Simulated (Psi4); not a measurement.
# GeF2 (SMILES [F][Ge][F]): wB97M-V/def2-TZVPP

What is the energy change on altering one bond length of GeF2 at wB97M-V/def2-TZVPP? 

Program for the calculation: Psi4 1.11.

**What is known from experiment.**

Gas-phase and matrix data for the germanium difluoride molecule, GeF₂

All values here are compiled in reference works and describe the single GeF₂ molecule, not the solid difluoride. The structure is the best established part. Microwave spectroscopy of the gas gives an equilibrium Ge–F bond length of 1.7321 Å [3] and an equilibrium F–Ge–F angle of 97.17° [3] or 97.15° [4]. Being equilibrium parameters, they can be set directly beside a computed energy minimum. The electric dipole moment of the gas-phase molecule is 2.61 D [2].

The electronic origin T₀₀ of the lowest-lying ³B₁ state, measured from the ¹A₁ ground state by electronic spectroscopy of the gas, is 30582.7 cm⁻¹ [5]. It connects the vibrational ground levels of the two states and is neither a vertical excitation energy nor a difference between potential minima.

For the molecule held in a matrix, two sets of stretching wavenumbers are compiled. One places the symmetric stretch ν₁ at 692 cm⁻¹ and the antisymmetric stretch ν₃ at 663 cm⁻¹ [6]; the other has 685 and 655 cm⁻¹ [7]. The sets differ by 7 to 8 cm⁻¹, but in both the symmetric stretch is the higher of the two. The bend ν₂ is given as 263 cm⁻¹ [7], a value that may come from gas-phase work rather than from a matrix. Anharmonicity lowers the observed stretching fundamentals by roughly 1% relative to computed harmonic wavenumbers.

The enthalpy of formation of the gas from the elements at 298 K is −574 ± 20 kJ/mol [1]. An uncertainty of that size, about 0.2 eV per molecule, allows only a coarse check on computed energies.

Sources

[1] a printed reference work, on enthalpies of formation of free radicals
[2] a printed reference work, on electric dipole moments of small molecules
[3] a printed reference work, on gas-phase molecular structures, bond lengths and angles
[4] a printed reference work, on gas-phase structures of small inorganic molecules
[5] a printed reference work, on spectroscopy of triatomic heavy carbene analogs
[6] a printed reference work, on vibrational frequencies of triatomic metal halide molecules
[7] a printed reference work, on vibrational frequencies of triatomic metal halides

This is context; the session makes no direct comparison.

## 1. Starting point

The species is GeF2 (3 atoms), meant as a singlet with charge 0. SMILES: `[F][Ge][F]`. Geometry: relaxed at PBE0-D4/def2-TZVP.

Bond lengths: F1–Ge2 1.745 Å, Ge2–F3 1.745 Å. Angles: F1–Ge2–F3 97.2°.

## 2. A single-point energy at wB97M-V/def2-TZVPP

The input, job.py:

```python
import psi4

psi4.set_memory('1600 MB')
psi4.set_num_threads(1)
psi4.core.set_output_file('run.log', False)

m = psi4.geometry("""
0 1
F     -0.675900    -1.101800    -0.497500
Ge     0.637500    -0.295200     0.320200
F      0.027600     1.332100     0.164100
symmetry c1
no_reorient
no_com
""")

psi4.set_options({
    'basis': 'def2-TZVPP',
    'puream': True,
    'e_convergence': 1e-09,
    'd_convergence': 1e-08,
    'scf_type': 'pk',
    'dft_radial_points': 99,
    'dft_spherical_points': 590,
})

e_tot = psi4.energy('wb97m-v')
print('E =', round(e_tot, 9))
```

On the command line:

```bash
$ python job.py
```

run.log:

```text
[...]
  Running in c1 symmetry.
[...]
  Nuclear repulsion =  191.062717603408316
[...]
  Multiplicity = 1
[...]
  Nalpha       = 25
  Nbeta        = 25
[...]
    Number of basis functions: 110
[...]
   @RKS iter   1: -2275.51035423152962   -2.84915e+00   2.58815e-02 DIIS/ADIIS
[...]
   @RKS iter  12: -2276.70689200556671   -4.54747e-12   3.22455e-09 DIIS
[...]
    Orbital Energies [Eh]
    ---------------------
    Doubly Occupied:
       1A   -399.392715     2A    -50.116551     3A    -44.522202
       4A    -44.520062     5A    -44.519231     6A    -24.879579
       7A    -24.879563     8A     -6.452442     9A     -4.591558
      10A     -4.585575    11A     -4.582124    12A     -1.396814
      13A     -1.392590    14A     -1.383153    15A     -1.380272
      16A     -1.375510    17A     -1.291903    18A     -1.262724
      19A     -0.667411    20A     -0.565691    21A     -0.544330
      22A     -0.541802    23A     -0.515376    24A     -0.502740
      25A     -0.411144
[...]
  @RKS Final Energy: -2276.70689200556671
   => Energetics <=
    Nuclear Repulsion Energy =            191.0627176034083163
    One-Electron Energy =               -3554.4173710710288105
    Two-Electron Energy =                1164.9627699505456349
    DFT Exchange-Correlation Energy =     -78.5253723293647568
    Empirical Dispersion Energy =           0.0000000000000000
    VV10 Nonlocal Energy =                  0.2103638408736665
    Total Energy =                      -2276.7068920055667149
[...]
 Multipole Moments:
 ------------------------------------------------------------------------------------
     Multipole            Electronic (a.u.)      Nuclear  (a.u.)        Total (a.u.)
 ------------------------------------------------------------------------------------
 L = 1.  Multiply by 2.5417464519 to convert [e a0] to [Debye]
 Dipole X            :        -26.6926567           27.5244279            0.8317713
 Dipole Y            :         13.5792522          -13.9342735           -0.3550213
 Dipole Z            :        -13.2714477           13.6925776            0.4211298
 Magnitude           :                                                    0.9976141
[...]
```

The script printed:

```text
E = -2276.706892006
```

Wall time 25 s (1 thread of Intel Xeon 6975P-C (Granite Rapids), shared host); peak memory 0.68 GiB.

## 3. The distorted shape

The input, f2ge.json:

```json
{
  "schema_name": "qcschema_input",
  "schema_version": 1,
  "molecule": {
    "schema_name": "qcschema_molecule",
    "schema_version": 2,
    "symbols": ["F", "Ge", "F"],
    "geometry": [-1.64956461, -2.31074199, -1.17192688, 1.2047004, -0.55784715, 0.60509031, 0.05215644, 2.51730417, 0.31010406],
    "molecular_charge": 0,
    "molecular_multiplicity": 1,
    "fix_symmetry": "c1"
  },
  "driver": "energy",
  "model": {
    "method": "wb97m-v",
    "basis": "def2-TZVPP"
  },
  "keywords": {
    "puream": true,
    "e_convergence": 1e-09,
    "d_convergence": 1e-08,
    "scf_type": "pk",
    "dft_radial_points": 99,
    "dft_spherical_points": 590
  }
}
```

On the command line:

```bash
$ psi4 --qcschema f2ge.json -n 1 --memory 1600MB
```

stdout:

```text
[...]
  Running in c1 symmetry.
[...]
  Nuclear repulsion =  178.498649809731120
[...]
  Multiplicity = 1
[...]
  Nalpha       = 25
  Nbeta        = 25
[...]
    Number of basis functions: 110
[...]
   @RKS iter   1: -2275.51282002254129   -3.11523e+00   2.57052e-02 ADIIS/DIIS
[...]
   @RKS iter  12: -2276.68620553004484   -1.31877e-11   6.33824e-09 DIIS
[...]
    Orbital Energies [Eh]
    ---------------------
    Doubly Occupied:
       1A   -399.419456     2A    -50.142388     3A    -44.547858
       4A    -44.546302     5A    -44.545139     6A    -24.898254
       7A    -24.834127     8A     -6.475929     9A     -4.614546
      10A     -4.608851    11A     -4.605753    12A     -1.416003
      13A     -1.405773    14A     -1.405545    15A     -1.403178
      16A     -1.398447    17A     -1.294626    18A     -1.216780
      19A     -0.665344    20A     -0.550049    21A     -0.545716
      22A     -0.528045    23A     -0.467323    24A     -0.463876
      25A     -0.422854
[...]
  @RKS Final Energy: -2276.68620553004484
   => Energetics <=
    Nuclear Repulsion Energy =            178.4986498097311198
    One-Electron Energy =               -3528.9816001450481053
    Two-Electron Energy =                1152.0570683885821381
    DFT Exchange-Correlation Energy =     -78.4713905431573977
    Empirical Dispersion Energy =           0.0000000000000000
    VV10 Nonlocal Energy =                  0.2110669598472665
    Total Energy =                      -2276.6862055300448446
[...]
 Multipole Moments:
 ------------------------------------------------------------------------------------
     Multipole            Electronic (a.u.)      Nuclear  (a.u.)        Total (a.u.)
 ------------------------------------------------------------------------------------
 L = 1.  Multiply by 2.5417464519 to convert [e a0] to [Debye]
 Dipole X            :          3.8053598           -2.3102038            1.4951560
 Dipole Y            :         -0.7179590            0.6806906           -0.0372684
 Dipole Z            :         -0.0000000           -0.0000000           -0.0000000
 Magnitude           :                                                    1.4956204
[...]
```

The result, in JSON:

```text
{
 "driver": "energy",
 "model": {
  "method": "wb97m-v",
  "basis": "def2-TZVPP"
 },
 "success": true,
 "return_result": -2276.686205530045,
 "properties": {
  "calcinfo_nbasis": 110,
  "calcinfo_nmo": 110,
  "calcinfo_nalpha": 25,
  "calcinfo_nbeta": 25,
  "calcinfo_natom": 3,
  "nuclear_repulsion_energy": 178.49864980973112,
  "return_energy": -2276.686205530045,
  "scf_one_electron_energy": -3528.981600145048,
  "scf_two_electron_energy": 1152.0570683885821,
  "scf_vv10_energy": 0.21106695984726648,
  "scf_xc_energy": -78.4713905431574,
  "scf_dipole_moment": [1.4951560079653383, -0.03726843724323681, -2.1638435024630602e-15],
  "scf_total_energy": -2276.686205530045,
  "scf_iterations": 12
 }
}
```

It took 25 s on 1 thread of Intel Xeon 6975P-C (Granite Rapids), shared host; peak memory 0.68 GiB.

## 4. Summary of results

At wB97M-V/def2-TZVPP:

```
                                                          quantity           value
                                         first shape: total energy  -2276.70689 Eh
                                        first shape: dipole moment          2.54 D
                                          first shape: HOMO energy       -11.19 eV
                                          first shape: LUMO energy        -0.54 eV
                                        first shape: HOMO–LUMO gap        10.64 eV
                                     distorted shape: total energy  -2276.68621 Eh
                                    distorted shape: dipole moment          3.80 D
                                      distorted shape: HOMO energy       -11.51 eV
                                      distorted shape: LUMO energy        -1.09 eV
                                    distorted shape: HOMO–LUMO gap        10.42 eV
energy change with the F1–Ge2 bond stretched from 1.745 to 2.007 Å        0.563 eV
```

In words: With the F1–Ge2 bond stretched from 1.745 to 2.007 Å the energy rises by 0.56 eV (54.3 kJ/mol). The first shape isn't relaxed at this level, so the change isn't measured from a minimum.
